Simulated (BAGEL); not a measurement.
# HF/cc-pVTZ (density fitting with qzvpp-jkfit) run of SiF2 (SMILES F[Si]F)

What is the vertical singlet–triplet gap of SiF2 at HF/cc-pVTZ (density fitting with qzvpp-jkfit)? 

Program for the calculation: BAGEL 1.2.2.

**Experimental background.**

The species is the free difluorosilylene molecule, with a singlet ground state, X ¹A₁. All values are taken from reference works.

Geometry offers the most direct comparison. Microwave spectroscopy gives an equilibrium Si–F distance of 1.590 Å and an equilibrium F–Si–F angle of 100.8° [5], which correspond to the minimum of a calculated potential surface. The effective r₀ angle is 101.0° [4]. The rotational constants A₀ = 1.021, B₀ = 0.294 and C₀ = 0.228 cm⁻¹ [4] belong to the ground vibrational level, so constants computed from a static geometry differ from them by vibrational averaging.

For the gas, the symmetric stretch is given as 853 cm⁻¹ and the bend as 344 cm⁻¹ [3]. A second compilation puts the bend at 345 cm⁻¹, listed with matrix data but possibly from gas-phase work, and the symmetric and antisymmetric stretches of the matrix-isolated molecule at 851.5 and 864.6 cm⁻¹ [2]. These are observed fundamentals. Harmonic frequencies should lie above them, by roughly 10 cm⁻¹ for the stretches and less for the bend. The matrix values also contain a shift due to the host, which a calculation on the free molecule leaves out.

The electric dipole moment of the singlet is 1.23 ± 0.02 D [1].

Two excited states have r₀ structures from electronic spectroscopy. The triplet ³B₁ has a bond length of 1.586 Å and an angle of 113.1°, and the singlet ¹B₁ has 1.601 Å and 115.9° [3]. The origin T₀₀ of the triplet lies 26319.478 cm⁻¹ above the ground state [3]. It connects the lowest vibrational levels of the two states, so its counterpart is the adiabatic energy difference corrected for the change in zero-point energy, not the vertical excitation energy. The singlet A ¹B₁ is excited from the ground state at 225 nm in laser-induced fluorescence on fluorine-containing plasmas [6]. That wavelength marks a vibronic transition and is likewise no measure of the vertical energy.

The enthalpy of formation is much less settled. The values for the gas are −638 ± 6 kJ/mol at 298 K [9], −619 ± 17 kJ/mol from tensimetric work [7], −587.85 kJ/mol [8] and −582 kJ/mol from transpiration measurements [7]. The first two agree within their uncertainties. The last two are older values and carry less weight. With 56 kJ/mol between the extremes, the set can expose a gross error in a computed enthalpy but cannot rank good methods.

The first ionisation energy of 11.29 ± 0.1 eV, from retarding-potential-difference electron impact [10], is an old threshold. Later values are lower, near 10.8 eV, and it is a poor target for calculation.

Sources

[1] a printed reference work, on gas-phase electric dipole moments of inorganic molecules
[2] a printed reference work, on vibrational frequencies of triatomic metal halides
[3] a printed reference work, on spectroscopy of triatomic heavy carbene analogs
[4] a printed reference work, on rotational constants and geometry of small molecules
[5] a printed reference work, on gas-phase molecular structures of inorganic molecules
[6] a printed reference work, on laser-induced fluorescence detection of plasma species
[7] a printed reference work, on structures and heats of formation of silylenes
[8] a printed reference work, on thermochemical and exergy tables of inorganic chemicals
[9] a printed reference work, on enthalpies of formation of free radicals
[10] a printed reference work, on ionization and appearance potentials of silicon compounds

This is context; the session makes no direct comparison.

## (1) The structure to begin with

SiF2: 3 atoms, total charge 0, spin state singlet. SMILES: `F[Si]F`. The shape is that of a GFN2-xTB optimisation.

Bond lengths: Si1–F2 1.617 Å, Si1–F3 1.616 Å. Angles: F2–Si1–F3 92.6°.

## (2) The energy at HF/cc-pVTZ (density fitting with qzvpp-jkfit)

Input file hf.json:

```json
{ "bagel": [

{
  "title": "molecule",
  "basis": "cc-pvtz.json",
  "df_basis": "qzvpp-jkfit",
  "angstrom": true,
  "geometry": [
    { "atom": "Si", "xyz": [    0.004220,   -0.007680,   -0.744810 ] },
    { "atom": "F", "xyz": [    1.165930,   -0.017340,    0.380560 ] },
    { "atom": "F", "xyz": [   -1.170150,    0.025020,    0.364240 ] }
  ]
},
{
  "title": "hf"
},
{
  "title": "print",
  "file": "orbitals.molden",
  "orbitals": true
}

]}
```

The basis set cc-pVTZ is read from a file made from the Basis Set Exchange's data (not shown).

Launch:

```sh
$ BAGEL_NUM_THREADS=1 BAGEL hf.json > hf.out
```

The program printed:

```text
* using 1 threads per process

  ===============================================================
  ===============================================================

  *** Geometry ***

  { "atom" : "Si", "xyz" : [      0.007975,     -0.014513,     -1.407487 ] },
  { "atom" : "F", "xyz" : [      2.203288,     -0.032768,      0.719154 ] },
  { "atom" : "F", "xyz" : [     -2.211263,      0.047281,      0.688314 ] },

  Number of auxiliary basis functions:      282

  Since a DF basis is specified, we compute 2- and 3-index integrals:
    o Being stored without compression. Storage requirement is 0.020 GB

  Number of basis functions:       94
  Number of electrons      :       32

    * METHOD: MOLECULE                             0.08

  *** RHF ***

  === Nuclear Repulsion ===
   100.8382291270

      * DIIS with orbital gradients will be used.

  === RHF iteration (cc-pvtz.json) ===
      0       -487.66559295          0.02480428           0.02
      1       -487.83133095          0.01959587           0.02
      2       -487.99375576          0.00118816           0.02
      3       -487.99511770          0.00026241           0.02
      4       -487.99518135          0.00007766           0.02
      5       -487.99518777          0.00001881           0.02
      6       -487.99518805          0.00000427           0.02
      7       -487.99518806          0.00000228           0.02
      8       -487.99518806          0.00000042           0.02
      9       -487.99518806          0.00000012           0.02
     10       -487.99518806          0.00000002           0.02
     11       -487.99518806          0.00000001           0.02
    * SCF iteration converged.

    * Permanent dipole moment:
           (   -0.000951,     0.007085,     0.692369) a.u.

    * METHOD: HF                                   0.33

    * METHOD: PRINT                                0.02

  ===============================================================
```

Wall time 0.54 s (1 thread of Arm Neoverse V2, shared host).

## (3) The triplet at the same level

Input file input.json:

```json
{ "bagel" : [

{
  "title" : "molecule",
  "basis" : "cc-pvtz.json",
  "df_basis" : "qzvpp-jkfit",
  "angstrom" : true,
  "geometry" : [
    { "atom" : "Si", "xyz" : [    0.004220,   -0.007680,   -0.744810 ] },
    { "atom" : "F", "xyz" : [    1.165930,   -0.017340,    0.380560 ] },
    { "atom" : "F", "xyz" : [   -1.170150,    0.025020,    0.364240 ] }
  ]
},
{
  "title" : "uhf",
  "nopen" : 2
},
{
  "title" : "print",
  "file" : "orbitals.molden",
  "orbitals" : true
}

]}
```

The basis set cc-pVTZ is read from a file made from the Basis Set Exchange's data (not shown).

Launch:

```sh
$ BAGEL_NUM_THREADS=1 BAGEL input.json > input.out
```

The program printed:

```text
* using 1 threads per process

  ===============================================================
  ===============================================================

  *** Geometry ***

  { "atom" : "Si", "xyz" : [      0.007975,     -0.014513,     -1.407487 ] },
  { "atom" : "F", "xyz" : [      2.203288,     -0.032768,      0.719154 ] },
  { "atom" : "F", "xyz" : [     -2.211263,      0.047281,      0.688314 ] },

  Number of auxiliary basis functions:      282

  Since a DF basis is specified, we compute 2- and 3-index integrals:
    o Being stored without compression. Storage requirement is 0.020 GB

  Number of basis functions:       94
  Number of electrons      :       32

    * METHOD: MOLECULE                             0.08

  *** Open-shell HF ***

  === Nuclear Repulsion ===
   100.8382291270

      * DIIS with orbital gradients will be used.

  === UHF iteration (cc-pvtz.json) ===
      0       -487.57088589          0.04737983           0.04
      1       -487.74481074          0.03763524           0.04
      2       -487.83426242          0.02353414           0.05
      3       -487.90224633          0.00121162           0.05
      4       -487.90302509          0.00035689           0.05
      5       -487.90310039          0.00011911           0.04
      6       -487.90311285          0.00003610           0.04
      7       -487.90311518          0.00001089           0.04
      8       -487.90311554          0.00000595           0.05
      9       -487.90311565          0.00000340           0.04
     10       -487.90311570          0.00000073           0.05
     11       -487.90311570          0.00000027           0.04
     12       -487.90311570          0.00000012           0.04
     13       -487.90311570          0.00000004           0.04
     14       -487.90311570          0.00000002           0.04
     15       -487.90311570          0.00000001           0.04
    * SCF iteration converged.

    * S^2 (UHF) is 2.0026

    * Permanent dipole moment:
           (   -0.003907,     0.011296,     1.099609) a.u.

    * METHOD: UHF                                  0.79

    * METHOD: PRINT                                0.02

  ===============================================================
```

Run time: 1 s. Hardware: 1 thread of Arm Neoverse V2, shared host.

## (4) Summary of results

At HF/cc-pVTZ (density fitting with qzvpp-jkfit):

| quantity | value |
| --- | --- |
| singlet: total energy | -487.99519 Eh |
| singlet: dipole moment | 1.76 D |
| singlet: HOMO energy | -11.32 eV |
| singlet: LUMO energy | 0.95 eV |
| singlet: HOMO–LUMO gap | 12.28 eV |
| triplet: total energy | -487.90312 Eh |
| triplet: dipole moment | 2.80 D |
| triplet: ⟨S²⟩ | 2.003 |
| vertical energy of the triplet above the singlet | 2.505 eV |

**Reading.** At this shape the triplet lies 2.51 eV (58 kcal/mol) above the singlet.
